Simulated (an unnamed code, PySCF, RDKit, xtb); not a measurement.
# Solving CH4S, step by step, part 2 of 2

Given the formula CH4S and nothing else, which arrangement of the atoms is the most stable in the gas at 600 K, and what are its properties?

xtb, the unnamed code and PySCF; isolated molecules. The steps go on from the part before.

## (13) Frequencies after a tight-binding relaxation (GFN2-xTB)

Contents of start.xyz:

```xyz
6
c259
C      0.077223    -0.100331     0.786837
S     -1.159120    -0.498080    -0.498980
H     -0.277946    -0.623168    -1.530259
H      0.617939     0.840562     0.566201
H      0.800792    -0.925171     0.936573
H     -0.491437     0.037837     1.726298
```

Launch:

```
$ xtb start.xyz --gfn 2 --ohess tight
```

Standard output (excerpt; [...] marks lines left out):

```text
* xtb version 6.7.1
[...]
          :  # basis functions                  18          :
[...]
          :  # electrons                        14          :
[...]
          :  Hamiltonian                  GFN2-xTB          :
[...]
          :  net charge                          0          :
          :  unpaired electrons                  0          :
[...]
   *** convergence criteria satisfied after 10 iterations ***
[...]
   *** GEOMETRY OPTIMIZATION CONVERGED AFTER 5 ITERATIONS ***
[...]
   *** convergence criteria satisfied after 3 iterations ***
[...]
         ::                     SUMMARY                     ::
         :::::::::::::::::::::::::::::::::::::::::::::::::::::
         :: total energy              -7.411821399930 Eh    ::
         :: gradient norm              0.000691727971 Eh/a0 ::
         :: HOMO-LUMO gap              4.563869278640 eV    ::
         ::.................................................::
         :: SCC energy                -7.480779423952 Eh    ::
         :: -> isotropic ES            0.004633569677 Eh    ::
         :: -> anisotropic ES          0.001100884697 Eh    ::
         :: -> anisotropic XC          0.006023572483 Eh    ::
         :: -> dispersion             -0.001787469724 Eh    ::
         :: repulsion energy           0.068958024022 Eh    ::
         :: add. restraining           0.000000000000 Eh    ::
         :: total charge               0.000000000000 e     ::
         :::::::::::::::::::::::::::::::::::::::::::::::::::::
[...]
         7        2.0000           -0.3717288             -10.1153 (HOMO)
         8                         -0.2040097              -5.5514 (LUMO)
[...]
     #   Z          covCN         q      C6AA      α(0)
     1   6 C        3.744    -0.044    21.440     6.605
     2  16 S        1.892    -0.282   153.233    20.835
     3   1 H        0.923     0.159     1.333     1.806
     4   1 H        0.925     0.053     2.278     2.360
     5   1 H        0.925     0.053     2.278     2.360
     6   1 H        0.925     0.061     2.192     2.315
[...]
          | TOTAL ENERGY               -7.411821399930 Eh   |
          | TOTAL ENTHALPY             -7.362804824953 Eh   |
          | TOTAL FREE ENERGY          -7.391616154367 Eh   |
          | GRADIENT NORM               0.000691727252 Eh/α |
[...]
```

## (14) Electronic excitations (TD-PBE0/def2-SVPD)

An in-house driver calls PySCF's response routines at TD-PBE0/def2-SVPD; it has no typed input.

Standard output:

```text
coarse grid: 5192 points
cycle   1  E = -438.3093034420  dE = -8.716e-02  |g| = 1.673e-01  |ddm| = 2.362e+00
cycle   2  E = -438.3118450459  dE = -2.542e-03  |g| = 1.568e-01  |ddm| = 4.595e-01
cycle   3  E = -438.3191709881  dE = -7.326e-03  |g| = 1.941e-02  |ddm| = 2.137e-01
cycle   4  E = -438.3192576976  dE = -8.671e-05  |g| = 9.626e-03  |ddm| = 3.914e-02
cycle   5  E = -438.3192844946  dE = -2.680e-05  |g| = 2.323e-03  |ddm| = 1.378e-02
cycle   6  E = -438.3192859690  dE = -1.474e-06  |g| = 2.895e-04  |ddm| = 3.209e-03
final grid: 44448 points
cycle   7  E = -438.3603319340  dE = -5.821e-06  |g| = 5.261e-03  |ddm| = 2.983e-02
cycle   8  E = -438.3603273279  dE =  4.606e-06  |g| = 6.627e-03  |ddm| = 1.303e-02
cycle   9  E = -438.3603392016  dE = -1.187e-05  |g| = 3.703e-04  |ddm| = 7.378e-03
cycle  10  E = -438.3603392433  dE = -4.170e-08  |g| = 5.667e-05  |ddm| = 5.964e-04
cycle  11  E = -438.3603392442  dE = -9.622e-10  |g| = 1.701e-05  |ddm| = 1.049e-04
converged SCF energy = -438.3603392442

Static polarisability (au): isotropic 36.808, principal 33.763 33.889 42.772

Singlet excitations
state   eV       nm        f      main configurations
  1   5.3939    229.9   0.00474   H->L 0.95
  2   6.0937    203.5   0.03298   H->L+1 0.97
  3   7.1146    174.3   0.01690   H->L+2 0.77, H->L+3 0.18
  4   7.3815    168.0   0.00002   H->L+3 0.76, H->L+2 0.21
  5   7.5119    165.1   0.04375   H->L+4 0.98
  6   8.2567    150.2   0.00030   H->L+5 0.93
  7   8.3083    149.2   0.03047   H-1->L 0.82, H->L+7 0.14
  8   8.7278    142.1   0.07639   H->L+6 0.90

Triplet excitations (Tamm-Dancoff, eV): 4.9507 5.5695 6.7799
```

The roots found:

```tsv
excited state	energy (eV)	strength
1	5.394	0.0047
2	6.094	0.0330
3	7.115	0.0169
4	7.381	0.0000
5	7.512	0.0437
6	8.257	0.0003
7	8.308	0.0305
8	8.728	0.0764
```

## (15) NMR shieldings (GIAO PBE0/pcSseg-1)

An in-house driver calls PySCF's response routines at GIAO PBE0/pcSseg-1; it has no typed input.

Standard output:

```text
coarse grid: 5192 points
cycle   1  E = -438.4569328881  dE = -7.205e-02  |g| = 1.844e-01  |ddm| = 1.984e+00
cycle   2  E = -438.4607302683  dE = -3.797e-03  |g| = 1.649e-01  |ddm| = 4.295e-01
cycle   3  E = -438.4682033124  dE = -7.473e-03  |g| = 2.322e-02  |ddm| = 1.887e-01
cycle   4  E = -438.4683059107  dE = -1.026e-04  |g| = 1.115e-02  |ddm| = 3.037e-02
cycle   5  E = -438.4683376628  dE = -3.175e-05  |g| = 2.169e-03  |ddm| = 1.223e-02
cycle   6  E = -438.4683386695  dE = -1.007e-06  |g| = 3.862e-04  |ddm| = 2.054e-03
final grid: 44448 points
cycle   7  E = -438.4824712970  dE = -6.410e-06  |g| = 5.194e-03  |ddm| = 1.262e-02
cycle   8  E = -438.4824670840  dE =  4.213e-06  |g| = 6.554e-03  |ddm| = 9.072e-03
cycle   9  E = -438.4824778013  dE = -1.072e-05  |g| = 3.148e-04  |ddm| = 5.260e-03
cycle  10  E = -438.4824778270  dE = -2.574e-08  |g| = 4.760e-05  |ddm| = 3.688e-04
cycle  11  E = -438.4824778275  dE = -5.534e-10  |g| = 1.502e-05  |ddm| = 6.847e-05
converged SCF energy = -438.4824778275

GIAO shielding tensors (ppm)
atom      isotropic    diamagn.    paramagn.     s11        s22        s33       span
  0 C      170.038     249.547     -79.510    160.811    163.669    185.633     24.822
  1 S      625.131    1054.829    -429.698    500.856    534.758    839.779    338.923
  2 H       29.632      28.991       0.641     22.174     27.686     39.035     16.861
  3 H       28.957      29.597      -0.640     23.331     27.019     36.521     13.189
  4 H       28.957      29.142      -0.185     23.331     27.019     36.521     13.189
  5 H       29.444      28.761       0.683     24.943     26.702     36.687     11.745
```

Isotropic shieldings, averaged over atoms that the bond graph makes equivalent (absolute, not shifts):

```tsv
atoms	shielding (ppm)
C1	170.0
S2	625.1
H3	29.63
H4, H5, H6	29.12
```

## (16) The cation at the same geometry (PBE0/def2-TZVPD)

Contents of input.yaml:

```yaml
crystal:
  periodic: [false, false, false]
  atoms:
    - {symbol: C, position_ang: [0.077223, -0.100331, 0.786837]}
    - {symbol: S, position_ang: [-1.159120, -0.498080, -0.498980]}
    - {symbol: H, position_ang: [-0.277946, -0.623168, -1.530259]}
    - {symbol: H, position_ang: [0.617939, 0.840562, 0.566201]}
    - {symbol: H, position_ang: [0.800792, -0.925171, 0.936573]}
    - {symbol: H, position_ang: [-0.491437, 0.037837, 1.726298]}
basis:
  gaussian:
    orbitals: def2-TZVPD
total_charge: 1
magnetization:
  spin_polarized: true
  initial_magnetization: 1
hamiltonian:
  xc: pbe0
```

Launch:

```
$ dft run input.yaml --threads 1 --pin off --max-ram 2610MiB --events-out events.jsonl --progress --plain --runs-dir runs
```

Standard output:

```text
Warning: RAYON_NUM_THREADS=1 ignored (pool sized by the plan → 1); use --threads N
[... 2 set-up lines as earlier in the session ...]
  parameter a = 0.25
  parameter kappa = 0.804
  parameter beta = 0.06672455060314922
  exchange = (1 - a)*pbe_x(kappa = kappa, mu = beta*pi^2/3) + a*exact_x
  correlation = pbe_c(beta = beta)
693 factors; their error is unknown
mean field evaluation 1: about -11915.1355 eV, gradient 4.4e1 eV
mean field evaluation 2: about -11904.8995 eV, gradient 5.5e1 eV
mean field evaluation 4: about -11923.7859 eV, gradient 2.6e0 eV
mean field evaluation 8: about -11923.8190 eV, gradient 6.6e-2 eV
mean field evaluation 16: about -11923.8370 eV, gradient 2.4e-5 eV
mean field -11923.83699314 eV, -438.1929272309 hartree, gradient 2.5e-5 eV, S^2 0.756162; 0 other end points of the search recorded, 0 dependent functions left out
reference -11923.83701684 eV, -438.1929281018 hartree; 13, 12 occupied and 106, 107 virtual orbitals, 693 factors
Total energy: -11923.83701684 eV, -438.1929281018 hartree
```

Run time: 10 s. Hardware: 1 thread of AMD EPYC (Zen 3), shared host.

Difference from the parent: 9.34 eV.

## (17) The anion at the same geometry (PBE0/def2-TZVPD)

Edit input.yaml of step 16 so:

```diff
@@ -12,3 +12,3 @@
     orbitals: def2-TZVPD
-total_charge: 1
+total_charge: -1
 magnetization:
@@ -18 +18,3 @@
   xc: pbe0
+scf:
+  lower_state_search: off
```

Launch:

```
$ dft run input.yaml --threads 1 --pin off --max-ram 2610MiB --events-out events.jsonl --progress --plain --runs-dir runs
```

Standard output (excerpt; [...] marks lines left out):

```text
Warning: RAYON_NUM_THREADS=1 ignored (pool sized by the plan → 1); use --threads N
[... 2 set-up lines as earlier in the session ...]
[...]
693 factors; their error is unknown
[...]
mean field -11932.01571027 eV, -438.4934895415 hartree, gradient 5.6e-6 eV, S^2 0.750400; 0 other end points of the search recorded, 0 dependent functions left out
reference -11932.01573861 eV, -438.4934905833 hartree; 14, 13 occupied and 105, 106 virtual orbitals, 693 factors
Total energy: -11932.01573861 eV, -438.4934905833 hartree
Checks for a lower state left out: stability, starts, cluster_reference, orbital_swaps, neighbouring_geometries, increment
```

Wall time 14 s (1 thread of AMD EPYC (Zen 3), shared host).

Parent less the species with the added electron: -1.16 eV. The extra electron isn't bound at this geometry, so the number measures the basis, not the molecule.

## (18) The triplet at the same geometry (PBE0/def2-TZVPD)

Edit input.yaml of step 17 so:

```diff
@@ -1 +1,4 @@
+basis:
+  gaussian:
+    orbitals: def2-TZVPD
 crystal:
@@ -9,12 +12,6 @@
     - {symbol: H, position_ang: [-0.491437, 0.037837, 1.726298]}
-basis:
-  gaussian:
-    orbitals: def2-TZVPD
-total_charge: -1
 magnetization:
   spin_polarized: true
-  initial_magnetization: 1
+  initial_magnetization: 2
 hamiltonian:
-  xc: pbe0
-scf:
-  lower_state_search: off
+  xc: {name: PBE0}
```

Launch:

```
$ dft run input.yaml --threads 1 --pin off --max-ram 2610MiB --events-out events.jsonl --progress --plain --runs-dir runs
```

Standard output (excerpt; [...] marks lines left out):

```text
Warning: RAYON_NUM_THREADS=1 ignored (pool sized by the plan → 1); use --threads N
[... 7 set-up lines as earlier in the session ...]
693 factors; their error is unknown
mean field evaluation 1: about -11922.7409 eV, gradient 3.4e1 eV
mean field evaluation 2: about -11916.2585 eV, gradient 4.5e1 eV
mean field evaluation 4: about -11928.2734 eV, gradient 2.6e0 eV
mean field evaluation 8: about -11928.3389 eV, gradient 1.8e-1 eV
mean field evaluation 16: about -11928.3584 eV, gradient 2.2e-3 eV
mean field -11928.35837975 eV, -438.3590851242 hartree, gradient 8.8e-6 eV, S^2 2.006539; 2 other end points of the search recorded, 0 dependent functions left out
reference -11928.35842595 eV, -438.3590868218 hartree; 14, 12 occupied and 105, 107 virtual orbitals, 693 factors
Total energy: -11928.35842595 eV, -438.3590868218 hartree
```

Wall time 18 s (1 thread of AMD EPYC (Zen 3), shared host).

It lies 4.82 eV above the singlet.

## (19) Stability of the closed-shell solution (PBE0/def2-SVP)

Contents of input.xyz:

```xyz
6
CH4S
C      0.077223    -0.100331     0.786837
S     -1.159120    -0.498080    -0.498980
H     -0.277946    -0.623168    -1.530259
H      0.617939     0.840562     0.566201
H      0.800792    -0.925171     0.936573
H     -0.491437     0.037837     1.726298
```

Contents of run.py:

```python
# CS
from pyscf import gto, dft

molecule = gto.Mole()
molecule.atom = 'input.xyz'
molecule.basis = 'def2-svp'
molecule.charge = 0
molecule.max_memory = 1860
molecule.spin = 0
molecule.verbose = 3
molecule.build()

mf = dft.RKS(molecule)
mf.xc = 'pbe0'
mf = mf.density_fit(auxbasis='def2-universal-jkfit')
mf.grids.level = 3
mf.max_cycle = 100
mf.kernel()
if not mf.converged:
    mf = mf.newton().run(mf.mo_coeff, mf.mo_occ)

e_tot = mf.e_tot
print(f'total energy: {e_tot:.8f} hartree')
mo_i, mo_e, stable_i, stable_e = mf.stability(internal=True, external=True, return_status=True)
print('stable: internal', stable_i, 'external', stable_e)
```

Launch:

```
$ OMP_NUM_THREADS=1 python run.py
```

Standard output:

```text
converged SCF energy = -438.350959416142
total energy: -438.35095942 hartree
<class 'pyscf.df.df_jk.DFRKS'> wavefunction is stable in the internal stability analysis
<class 'pyscf.df.df_jk.DFRKS'> wavefunction is stable in the real -> complex stability analysis
<class 'pyscf.df.df_jk.DFRKS'> wavefunction is stable in the RHF/RKS -> UHF/UKS stability analysis
stable: internal True external True
```

## (20) Results

This closing draws on all 2 parts.

```
                                                      quantity                                                                  value
                                        lowest structure found                                                        CS, singlet, Cs
                                                 next finalist                       [CH2-][SH2+], singlet, 63.0 kcal/mol higher in G
                     share at equilibrium, among the finalists                                                                100.0 %
                                                        funnel  7 starts, 2 minima at GFN2-xTB, 4 screening runs, 3 relaxed, 2 ranked
harmonic wavenumbers, lowest and highest (PBE-D3(BJ)/def2-SVP)                                                      253 and 3096 cm⁻¹
                           rotational constants, same geometry                                             3.342, 0.4244, 0.4067 cm⁻¹
                               dipole moment (PBE0/def2-TZVPD)                                                                 1.55 D
                                 HOMO energy (PBE0/def2-TZVPD)                                                               -6.85 eV
                                 LUMO energy (PBE0/def2-TZVPD)                                                               -0.06 eV
                               HOMO–LUMO gap (PBE0/def2-TZVPD)                                                                6.79 eV
                         lowest excitation (TD-PBE0/def2-SVPD)                                                    5.39 eV (f = 0.005)
                  strongest of the states computed, same level                                                    8.73 eV (f = 0.076)
           lowest triplet excitation, same level, Tamm-Dancoff                                                                4.95 eV
                                    vertical ionisation energy                                                                9.34 eV
                                    vertical electron affinity                     -1.16 eV (unbound: the value depends on the basis)
                                 vertical triplet less singlet                                                               +4.82 eV
```

**Reading.** `CS` comes out lowest. The margin of 63.0 kcal/mol over the next finalist is beyond the usual error of the last level; it says nothing of structures that weren't ranked. GFN2-xTB, HF/STO-3G, r2SCAN-D4/def2-SVP, PBE-D3(BJ)/def2-SVP, HF/def2-TZVPP and MP2/def2-TZVPP already put its bonding pattern lowest among the structures in one piece. A measured dipole moment is 1.52 D (NIST CCCBDB Release 22 (SRD 101), experimental dipoles). The calculated dipole moment of 1.55 D is off by +0.03 D. Measured ionisation energy: 9.44 eV (a printed reference work, data compilation); the calculated vertical ionisation energy, 9.34 eV, differs by -0.10 eV. Unless marked vertical, the measured value is likely adiabatic, which lies below the vertical one, so the like-for-like miss differs. The search is not exhaustive (a finite list of starts, one conformer a finalist), so a lower isomer can't be ruled out. Patterns outside the rules of the enumeration were met only by chance.
